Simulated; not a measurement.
# GaAs: the cost of one run

Program: an electronic-structure code. Level of theory: DFT LDA, scalar-relativistic, plane waves, PAW. These are calculated values, not measurements.

## (1) Starting point

The structure is cubic, space group F-43m (No. 216). Conventional cell: a = 5.750 Å, b = 5.750 Å, c = 5.750 Å, α = 90.00°, β = 90.00°, γ = 90.00°. Ga (site symmetry -43m) is surrounded by 4 As at 2.49 Å. As (site symmetry -43m) is surrounded by 4 Ga at 2.49 Å.

As a file:

```
CELL_PARAMETERS angstrom
0.00000 2.87509 2.87509
2.87509 0.00000 2.87509
2.87509 2.87509 0.00000
ATOMIC_POSITIONS crystal
Ga 0.00000 0.00000 0.00000
As 0.75000 0.75000 0.75000
```

The structure comes from the Materials Project (structure only).

(A quick probe on a coarse mesh, which set the mesh and smearing, is not shown.)

## (3) Full relaxation

File input.yaml:

```yaml
crystal:
  lattice:
    - [0.0, 2.87509105, 2.87509105]
    - [2.87509105, 0.0, 2.87509105]
    - [2.87509105, 2.87509105, 0.0]
  atoms:
    - { symbol: Ga, position: [0.0, 0.0, 0.0] }
    - { symbol: As, position: [0.75, 0.75, 0.75] }
basis:
  ecutwfc: 420
kpoints:
  mp_grid: { grid: [12, 12, 12] }
hamiltonian:
  xc: lda
scf:
  occupations: { method: gaussian, width: 0.1 }
output:
  forces: true
  stress: true
  eigenvalues: true
  write_density: true
  write_potential: true
  elf: true
  volumetric_format: npy
relax:
  adjacent_minimum: "off"
  f_tol: 0.005
  max_steps: 80
  cell: { stress_tol: 0.05 }
```

Started as:

```
$ dft run input.yaml --threads 8 --pin off --max-ram 20480MiB --backend cpu --events-out ev --progress --plain --runs-dir out
```

**Question.** How long does this run take on 8 threads of Intel Xeon 6975P-C (Granite Rapids), shared host, and how much memory does it need?

About 4.6 s, with a peak of 0.5 GiB.
